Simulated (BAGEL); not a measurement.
# CS (carbon monosulfide): HF/STO-3G (density fitting with qzvpp-jkfit)

What is the vertical singlet–triplet gap of CS (carbon monosulfide) at HF/STO-3G (density fitting with qzvpp-jkfit)? 

Program for the calculation: BAGEL 1.2.2.

3 further runs of the same task are left out: 1 that didn't finish, 2 set aside as unsound or not needed.

**Experimental background.**

Carbon monosulfide is a diatomic molecule, described here in the gas phase. The values are compiled ones from reference works.

The equilibrium distance between carbon and sulfur is given as 1.53 Å [5], and a second compilation puts the bond length at 1.5349 Å [7], which rounds to the same figure. The rotational constant of the vibrational ground state, B₀, is 0.817085 cm⁻¹ [9]. Zero-point vibration makes B₀ smaller, by roughly 0.4 %, than the constant Bₑ that follows from a calculated equilibrium bond length.

The electric dipole moment is listed as 1.958 D [4] and as 1.98 D [5], a difference of about 0.02 D.

For the first ionisation energy, one compilation gives 11.33 ± 0.01 eV [1] and another 11.71 eV [2]. The higher figure is an old one and lies well above the usual value of about 11.3 eV, so the lower is to be preferred. Electron spectroscopy gives a vertical ionisation energy of 11.4 eV for the outermost valence shell [3]; this refers to ionisation at the geometry of the neutral molecule, and is to be compared with a calculation in which the ion is not allowed to relax. The electron affinity is small, at 0.21 eV [6] or 0.20 eV [2].

The energy needed to break the molecule into its atoms is listed as 173.6 ± 3.5 kcal/mol [7], an old value; more recent work places it slightly lower. The proton affinity, which measures the energy released when the gaseous molecule takes up a proton, is 791.5 kJ/mol [8].

Sources

[1] a printed reference work, on ionization potentials of gas-phase molecules
[2] a printed reference work, on absolute electronegativity and hardness of atoms and ligands
[3] a printed reference work, on molecular photoionization in astrophysics and aeronomy
[4] a printed reference work, on electric dipole moments of small molecules
[5] a printed reference work, on bond lengths and dipole moments of small molecules
[6] a printed reference work, on molecular dipole moments, polarizabilities and electron affinities
[7] a printed reference work, on bond lengths and energies of heteronuclear diatomics
[8] a printed reference work, on gas-phase proton affinities of small molecules
[9] a printed reference work, on infrared, rotational and Raman spectroscopy of small molecules

The runs below aren't set against these values.

## (1) Starting point

CS: 2 atoms, total charge 0, spin state singlet. As SMILES, `[C-]#[S+]`. Geometry: the measured bond length.

Bond lengths: C1–S2 1.535 Å.

## (2) The energy at HF/STO-3G (density fitting with qzvpp-jkfit)

Input file input.json:

```json
{ "bagel": [

{
  "title": "molecule",
  "basis": "sto-3g",
  "df_basis": "qzvpp-jkfit",
  "angstrom": true,
  "geometry": [
    { "atom": "C", "xyz": [    0.000000,    0.000000,    0.000000 ] },
    { "atom": "S", "xyz": [    0.000000,    0.000000,    1.534941 ] }
  ]
},
{
  "title": "hf"
},
{
  "title": "print",
  "file": "orbitals.molden",
  "orbitals": true
}

]}
```

Started as:

```bash
$ BAGEL_NUM_THREADS=1 BAGEL input.json > input.out
```

Log:

```text
* using 1 threads per process

  ===============================================================
  ===============================================================

  *** Geometry ***

  { "atom" : "C", "xyz" : [      0.000000,      0.000000,      0.000000 ] },
  { "atom" : "S", "xyz" : [      0.000000,      0.000000,      2.900618 ] },

  Number of auxiliary basis functions:      203

  Since a DF basis is specified, we compute 2- and 3-index integrals:
    o Being stored without compression. Storage requirement is 0.000 GB

  Number of basis functions:       14
  Number of electrons      :       22

    * METHOD: MOLECULE                             0.02

  *** RHF ***

  === Nuclear Repulsion ===
    33.0963940792

      * DIIS with orbital gradients will be used.

  === RHF iteration (sto-3g) ===
      0       -430.45713926          0.01577806           0.00
      1       -430.45821130          0.01665233           0.00
      2       -430.47136353          0.00102616           0.00
      3       -430.47158445          0.00032467           0.00
      4       -430.47160656          0.00002212           0.00
      5       -430.47160667          0.00000458           0.00
      6       -430.47160667          0.00000007           0.00
      7       -430.47160667          0.00000001           0.00
    * SCF iteration converged.

    * Permanent dipole moment:
           (   -0.000000,    -0.000000,    -0.366950) a.u.

    * METHOD: HF                                   0.03

    * METHOD: PRINT                                0.00

  ===============================================================
```

It took 0.2 s on 1 thread of Arm Neoverse V2, shared host.

## (3) The triplet at the same level

Input file job.json:

```json
{ "bagel": [

{
  "title": "molecule",
  "basis": "sto-3g",
  "df_basis": "qzvpp-jkfit",
  "angstrom": "true",
  "geometry": [
    { "atom": "C", "xyz": [    0.000000,    0.000000,    0.000000 ] },
    { "atom": "S", "xyz": [    0.000000,    0.000000,    1.534941 ] }
  ]
},
{
  "title": "uhf",
  "charge": 0,
  "nopen": 2
},
{
  "title": "print",
  "file": "orbitals.molden",
  "orbitals": "true"
}

]}
```

Started as:

```bash
$ BAGEL_NUM_THREADS=1 BAGEL job.json > job.out
```

Log:

```text
* using 1 threads per process

  ===============================================================
  ===============================================================

  *** Geometry ***

  { "atom" : "C", "xyz" : [      0.000000,      0.000000,      0.000000 ] },
  { "atom" : "S", "xyz" : [      0.000000,      0.000000,      2.900618 ] },

  Number of auxiliary basis functions:      203

  Since a DF basis is specified, we compute 2- and 3-index integrals:
    o Being stored without compression. Storage requirement is 0.000 GB

  Number of basis functions:       14
  Number of electrons      :       22

    * METHOD: MOLECULE                             0.02

  *** Open-shell HF ***

  === Nuclear Repulsion ===
    33.0963940792

      * DIIS with orbital gradients will be used.

  === UHF iteration (sto-3g) ===
      0       -430.34315060          0.02282563           0.00
      1       -430.36244126          0.01267336           0.00
      2       -430.37063985          0.01044984           0.00
      3       -430.37414741          0.00626781           0.00
      4       -430.38334709          0.00259022           0.00
      5       -430.39094867          0.00243782           0.00
      6       -430.40048863          0.00104185           0.00
      7       -430.40091442          0.00101596           0.00
      8       -430.40094813          0.00085064           0.00
      9       -430.40138049          0.00021125           0.00
     10       -430.40140064          0.00004628           0.00
     11       -430.40140122          0.00000903           0.00
     12       -430.40140133          0.00000166           0.00
     13       -430.40140133          0.00000027           0.00
     14       -430.40140133          0.00000006           0.00
     15       -430.40140133          0.00000002           0.00
     16       -430.40140133          0.00000000           0.00
    * SCF iteration converged.

    * S^2 (UHF) is 2.5042

    * Permanent dipole moment:
           (    0.000000,     0.000000,     0.185561) a.u.

    * METHOD: UHF                                  0.06

    * METHOD: PRINT                                0.00

  ===============================================================
```

Run time: 0.24 s. Hardware: 1 thread of Arm Neoverse V2, shared host.

## (4) What came out

Level: HF/STO-3G (density fitting with qzvpp-jkfit).

| quantity | value |
| --- | --- |
| singlet: total energy | -430.47161 Eh |
| singlet: dipole moment | 0.93 D |
| singlet: HOMO energy | -9.27 eV |
| singlet: LUMO energy | 6.84 eV |
| singlet: HOMO–LUMO gap | 16.11 eV |
| triplet: total energy | -430.40140 Eh |
| triplet: dipole moment | 0.47 D |
| triplet: ⟨S²⟩ | 2.504 |
| vertical energy of the triplet above the singlet | 1.910 eV |

What this shows: At this shape the triplet lies 1.91 eV (184 kJ/mol) above the singlet. In a minimal basis such a difference can be off by several eV, whatever the method. ⟨S²⟩ (triplet) is 2.50 where a pure triplet has 2.00: the reference is spin-contaminated.
